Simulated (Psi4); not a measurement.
**BLYP/def2-TZVPPD (core potential) run of LiI (SMILES [Li][I])**

What is the energy change on altering one bond length of LiI at BLYP/def2-TZVPPD (core potential)? 

The results are computed with Psi4 1.11.

6 further runs of the same task are left out: 5 that didn't finish, 1 set aside as unsound or not needed.

**What is known from experiment.**

Lithium iodide, free LiI molecule

The values below are compiled reference values for the diatomic molecule in the gas phase, not for the rock-salt solid. In the $X\,^1\Sigma^+$ ground state the equilibrium bond length from molecular spectroscopy is $2.392$ Å [2], given elsewhere as $2.39$ Å [3]. The rotational constant $B_e$ is $0.4432\ \mathrm{cm^{-1}}$ [2], which matches this bond length for $^{7}\mathrm{Li}^{127}\mathrm{I}$.

The harmonic wavenumber $\omega_e$ is $498.2\ \mathrm{cm^{-1}}$ [2], and the stretching wavenumber of $498\ \mathrm{cm^{-1}}$ tabulated elsewhere [1] is the same harmonic constant, not the observed fundamental. A calculated harmonic value compares directly with $\omega_e$; anharmonicity puts the observed fundamental lower, by roughly $7\ \mathrm{cm^{-1}}$.

For the electric dipole moment, the tabulated values are $7.39$ D [3], $7.428$ D [4] and $7.43$ D [5], a spread of about $0.04$ D. The lowest appears to be the dipole moment at the equilibrium bond length, whereas the other two correspond to the vibrational ground state, so the difference is largely one of definition.

The bond dissociation energy is $347\ \mathrm{kJ\,mol^{-1}}$ [6]. Spin-orbit coupling matters here, because it lowers the ground level of the free iodine atom much more than it lowers the closed-shell molecule. A calculation that omits it therefore overestimates the dissociation energy, by roughly $30\ \mathrm{kJ\,mol^{-1}}$. Zero-point vibration makes the dissociation energy at absolute zero smaller than the static well depth by a further $3\ \mathrm{kJ\,mol^{-1}}$ or so.

The nuclear quadrupole coupling constant $eqQ$ of $^{127}\mathrm{I}$ is tabulated as $-198.2$ MHz [8], and its magnitude as $198.15$ MHz [7]. Both are old values, and later measurements give a slightly smaller magnitude, by roughly 2 %, so these values should not be used to judge a calculated electric field gradient more closely than that.

Sources

[1] a printed reference work, on vibrational frequencies versus valence and coordination number
[2] a printed reference work, on spectroscopic constants of diatomic molecules
[3] a printed reference work, on thermodynamic properties and molecular dipole moments tables
[4] a printed reference work, on electric dipole moments of small molecules
[5] a printed reference work, on bond lengths and dipole moments of small molecules
[6] a printed reference work, on melting points, boiling points and bond dissociation energies
[7] a printed reference work, on nuclear quadrupole coupling in diatomic halides
[8] a printed reference work, on nuclear quadrupole coupling constants in molecules

The runs below aren't set against these values.

### Step 1. The molecule

The species is LiI (2 atoms), meant as a singlet with charge 0. SMILES: `[Li][I]`. The bond length is the measured one.

Bond lengths: Li1–I2 2.392 Å.

### Step 2. The energy at BLYP/def2-TZVPPD (core potential)

File ili.xyz:

```xyz
2
ILi
Li     0.000000     0.000000     0.000000
I      0.000000     0.000000     2.391924
```

File job.py:

```python
import psi4

psi4.set_memory(1600000000)
psi4.set_num_threads(1)
psi4.core.set_output_file('psi4.out', False)

with open('ili.xyz') as f:
    atoms = ''.join(f.readlines()[2:])
m = psi4.geometry('0 1\n' + atoms + 'symmetry c1')

options = {'basis': 'def2-TZVPPD', 'puream': True, 'e_convergence': 1e-09, 'd_convergence': 1e-08, 'scf_type': 'pk', 'dft_radial_points': 99, 'dft_spherical_points': 590}
psi4.set_options(options)

E, wfn = psi4.energy('blyp', molecule=m, return_wfn=True)
psi4.oeprop(wfn, 'MAYER_INDICES', 'LOWDIN_CHARGES', 'DIPOLE', title='BLYP')
print(f'total energy {E:.8f} hartree = {E * 27.211386:.5f} eV')
```

On the command line:

```sh
python job.py
```

psi4.out:

```text
[...]
    !!!  WARNING: ECP capability is in beta. Please check occupations closely.  !!!
[...]
  Running in c1 symmetry.
[...]
  Nuclear repulsion =   16.592622006489336
[...]
  Multiplicity = 1
[...]
  Nalpha       = 14
  Nbeta        = 14
[...]
    Number of basis functions: 81
[...]
   @RKS iter   1:  -304.56786286099771   -1.61868e+00   1.43891e-02 ADIIS/DIIS
[...]
   @RKS iter  12:  -305.24344773724539   -5.05906e-12   2.12442e-09 DIIS
[...]
    Orbital Energies [Eh]
    ---------------------
    Doubly Occupied:
       1A     -6.542681     2A     -4.602328     3A     -4.600793
       4A     -4.600793     5A     -1.932821     6A     -1.738959
       7A     -1.738108     8A     -1.738108     9A     -1.736681
      10A     -1.736680    11A     -0.563957    12A     -0.214509
      13A     -0.188801    14A     -0.188801
[...]
  @RKS Final Energy:  -305.24344773724539
   => Energetics <=
    Nuclear Repulsion Energy =             16.5926220064893357
    One-Electron Energy =                -562.4986474540025938
    Two-Electron Energy =                 264.7405625187276428
    DFT Exchange-Correlation Energy =     -24.0779848084598207
    Empirical Dispersion Energy =           0.0000000000000000
    VV10 Nonlocal Energy =                  0.0000000000000000
    Total Energy =                       -305.2434477372453898
[...]
 Multipole Moments:
 ------------------------------------------------------------------------------------
     Multipole            Electronic (a.u.)      Nuclear  (a.u.)        Total (a.u.)
 ------------------------------------------------------------------------------------
 L = 1.  Multiply by 2.5417464519 to convert [e a0] to [Debye]
 Dipole X            :          0.0000000            0.0000000            0.0000000
 Dipole Y            :          0.0000000            0.0000000            0.0000000
 Dipole Z            :          4.1708591           -6.9297315           -2.7588724
 Magnitude           :                                                    2.7588724
[...]
```

Standard output:

```text
total energy -305.24344774 hartree = -8306.09728 eV
```

Wall time 5.1 s (1 thread of Intel Xeon Platinum 8488C (Sapphire Rapids), shared host); peak memory 0.51 GiB.

### Step 3. The distorted shape: energy and forces at BLYP/def2-TZVPPD (core potential)

File job.json:

```json
{
  "schema_name": "qcschema_input",
  "schema_version": 1,
  "molecule": {
    "schema_name": "qcschema_molecule",
    "schema_version": 2,
    "symbols": ["Li", "I"],
    "geometry": [0.0, 0.0, -3.61613456, 0.0, 0.0, 4.52008127],
    "molecular_charge": 0,
    "molecular_multiplicity": 1,
    "fix_symmetry": "c1"
  },
  "driver": "gradient",
  "model": {
    "method": "blyp",
    "basis": "def2-TZVPPD"
  },
  "keywords": {
    "puream": true,
    "e_convergence": 1e-09,
    "d_convergence": 1e-08,
    "scf_type": "pk",
    "dft_radial_points": 99,
    "dft_spherical_points": 590
  }
}
```

On the command line:

```sh
psi4 --qcschema job.json -n 1 --memory 1600MB
```

stdout:

```text
[...]
    !!!  WARNING: ECP capability is in beta. Please check occupations closely.  !!!
[...]
  Running in c1 symmetry.
[...]
  Nuclear repulsion =    9.218044551308319
[...]
  Multiplicity = 1
[...]
  Nalpha       = 14
  Nbeta        = 14
[...]
    Number of basis functions: 81
[...]
   @RKS iter   1:  -304.43999420236315   -1.53493e+00   1.44652e-02 ADIIS/DIIS
[...]
   @RKS iter  18:  -305.16990134973685   -1.40972e-11   7.84888e-09 DIIS
[...]
    Orbital Energies [Eh]
    ---------------------
    Doubly Occupied:
       1A     -6.514112     2A     -4.576678     3A     -4.570665
       4A     -4.570665     5A     -2.028817     6A     -1.711989
       7A     -1.710383     8A     -1.710383     9A     -1.705548
      10A     -1.705547    11A     -0.526529    12A     -0.167294
      13A     -0.150973    14A     -0.150973
[...]
  @RKS Final Energy:  -305.16990134973685
   => Energetics <=
    Nuclear Repulsion Energy =              9.2180445513083189
    One-Electron Energy =                -548.3032958160868020
    Two-Electron Energy =                 257.9127734763854392
    DFT Exchange-Correlation Energy =     -23.9974235613438651
    Empirical Dispersion Energy =           0.0000000000000000
    VV10 Nonlocal Energy =                  0.0000000000000000
    Total Energy =                       -305.1699013497368469
[...]
 Multipole Moments:
 ------------------------------------------------------------------------------------
     Multipole            Electronic (a.u.)      Nuclear  (a.u.)        Total (a.u.)
 ------------------------------------------------------------------------------------
 L = 1.  Multiply by 2.5417464519 to convert [e a0] to [Debye]
 Dipole X            :          0.0000000            0.0000000            0.0000000
 Dipole Y            :          0.0000000            0.0000000            0.0000000
 Dipole Z            :          7.3146943          -12.4736233           -5.1589290
 Magnitude           :                                                    5.1589290
[...]
  -Total Gradient:
     Atom            X                  Y                   Z
    ------   -----------------  -----------------  -----------------
       1        0.000000000090     0.000000000150    -0.015262234285
       2       -0.000000000090    -0.000000000150     0.015270459545
[...]
```

The result, in JSON:

```text
{
 "driver": "gradient",
 "model": {
  "method": "blyp",
  "basis": "def2-TZVPPD"
 },
 "success": true,
 "return_result": [9.045221311316455e-11, 1.4970802896794133e-10, -0.015262234285335179, -9.033255872780665e-11, -1.4967419932331286e-10, 0.015270459544736308],
 "properties": {
  "calcinfo_nbasis": 81,
  "calcinfo_nmo": 81,
  "calcinfo_nalpha": 14,
  "calcinfo_nbeta": 14,
  "calcinfo_natom": 2,
  "nuclear_repulsion_energy": 9.218044551308319,
  "return_energy": -305.16990134973685,
  "return_gradient": [9.045221311316455e-11, 1.4970802896794133e-10, -0.015262234285335179, -9.033255872780665e-11, -1.4967419932331286e-10, 0.015270459544736308],
  "scf_one_electron_energy": -548.3032958160868,
  "scf_two_electron_energy": 257.91277347638544,
  "scf_xc_energy": -23.997423561343865,
  "scf_dipole_moment": [1.5905240179144017e-08, 2.679627550732809e-08, -5.158929020869725],
  "scf_total_energy": -305.16990134973685,
  "scf_total_gradient": [9.045221311316455e-11, 1.4970802896794133e-10, -0.015262234285335179, -9.033255872780665e-11, -1.4967419932331286e-10, 0.015270459544736308],
  "scf_iterations": 18
 }
}
```

It took 8.4 s on 1 thread of Intel Xeon Platinum 8488C (Sapphire Rapids), shared host; peak memory 0.49 GiB.

### Step 4. Summary of results

Level: BLYP/def2-TZVPPD (core potential).

| quantity | value |
| --- | --- |
| first shape: total energy | -305.24345 Eh |
| first shape: dipole moment | 7.01 D |
| first shape: HOMO energy | -5.14 eV |
| first shape: LUMO energy | -2.12 eV |
| first shape: HOMO–LUMO gap | 3.02 eV |
| distorted shape: total energy | -305.16990 Eh |
| distorted shape: dipole moment | 13.11 D |
| distorted shape: HOMO energy | -4.11 eV |
| distorted shape: LUMO energy | -3.83 eV |
| distorted shape: HOMO–LUMO gap | 0.27 eV |
| distorted shape: largest force on an atom | 0.785 eV/Å |
| energy change with the Li1–I2 bond stretched from 2.392 to 4.306 Å | 2.001 eV |

**Reading.** With the Li1–I2 bond stretched from 2.392 to 4.306 Å the energy rises by 2.00 eV (46 kcal/mol). The first shape isn't relaxed at this level, so the change isn't measured from a minimum.
